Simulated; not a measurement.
# Cr2FeS4 (Daubreelite): the cost of one run

Computed with an electronic-structure code (DFT PBE, scalar-relativistic, plane waves, PAW, unless a step's input says otherwise).

A COD entry behind a cell of this session may itself be a prediction, so a difference from it is no test against experiment.

## 1. The structure to begin with

It takes space group Fd-3m (No. 227, cubic). Conventional cell: a = 9.897 Å, b = 9.897 Å, c = 9.897 Å, α = 90.00°, β = 90.00°, γ = 90.00°. Cr (site symmetry -3m) is surrounded by 6 S at 2.40 Å. Around Fe (site symmetry -43m) lie 4 S at 2.28 Å. Around S (site symmetry 3m) lie 1 Fe at 2.28 Å and 3 Cr at 2.40 Å.

As a file:

```
CELL_PARAMETERS angstrom
0.00000 4.94865 4.94865
4.94865 0.00000 4.94865
4.94865 4.94865 0.00000
ATOMIC_POSITIONS crystal
Cr 0.12500 0.12500 0.12500
Cr 0.62500 0.12500 0.12500
Cr 0.12500 0.12500 0.62500
Cr 0.12500 0.62500 0.12500
Fe 0.75000 0.75000 0.75000
Fe 0.50000 0.50000 0.50000
S 0.88287 0.88287 0.88287
S 0.89861 0.36713 0.36713
S 0.88287 0.88287 0.35139
S 0.36713 0.89861 0.36713
S 0.35139 0.88287 0.88287
S 0.36713 0.36713 0.36713
S 0.88287 0.35139 0.88287
S 0.36713 0.36713 0.89861
```

The moments start at Cr 2.80; Fe -3.22 μB.

## 2. The electronic structure

The input, input.yaml:

```yaml
crystal:
  lattice:
    - [0.0, 4.9486496641, 4.9486496641]
    - [4.9486496641, 0.0, 4.9486496641]
    - [4.9486496641, 4.9486496641, 0.0]
  atoms:
    - { symbol: Cr, position: [0.125, 0.125, 0.125], spin: 2.8 }
    - { symbol: Cr, position: [0.625, 0.125, 0.125], spin: 2.8 }
    - { symbol: Cr, position: [0.125, 0.125, 0.625], spin: 2.8 }
    - { symbol: Cr, position: [0.125, 0.625, 0.125], spin: 2.8 }
    - { symbol: Fe, position: [0.75, 0.75, 0.75], spin: -3.22 }
    - { symbol: Fe, position: [0.5, 0.5, 0.5], spin: -3.22 }
    - { symbol: S, position: [0.8828705397, 0.8828705397, 0.8828705397] }
    - { symbol: S, position: [0.8986116191, 0.3671294603, 0.3671294603] }
    - { symbol: S, position: [0.8828705397, 0.8828705397, 0.3513883809] }
    - { symbol: S, position: [0.3671294603, 0.8986116191, 0.3671294603] }
    - { symbol: S, position: [0.3513883809, 0.8828705397, 0.8828705397] }
    - { symbol: S, position: [0.3671294603, 0.3671294603, 0.3671294603] }
    - { symbol: S, position: [0.8828705397, 0.3513883809, 0.8828705397] }
    - { symbol: S, position: [0.3671294603, 0.3671294603, 0.8986116191] }
basis:
  ecutwfc: 420
  ecutrho_ratio: 4
kpoints:
  mp_grid: { grid: [4, 4, 4] }
  band_path:
    path:
      - [[0.0, 0.0, 0.0], [0.5, 0.0, 0.5], [0.625, 0.25, 0.625]]
      - [[0.375, 0.375, 0.75], [0.0, 0.0, 0.0], [0.5, 0.5, 0.5], [0.5, 0.25, 0.75], [0.5, 0.0, 0.5]]
    npoints: 10
hamiltonian:
  xc: pbe
scf:
  occupations: { method: gaussian, width: 0.05 }
  lower_state_search: "off"
  n_extra_bands: 54
output:
  forces: true
  stress: true
  eigenvalues: true
  populations: true
  dos: { projected: true, de: 0.02, nscf_kmesh: { grid: [6, 6, 6] } }
  bader: false
magnetization:
  spin_polarized: true
checkpoint:
  read: start.run
  write: ck
  compress: false
  write_wavefunctions: false
  write_every: 100000
```

The run starts from a saved state of the same cell, the folder start.run.

Command:

```console
$ dft run input.yaml --threads 4 --pin off --max-ram 10240MiB --backend cpu --events-out ev --progress --plain --runs-dir out
```

Q: Estimate wall time and peak memory on 4 threads of INTEL XEON PLATINUM 8581C at 2.30GHz (Emerald Rapids), shared host.

About 27 s, with a peak of 2.2 GiB.
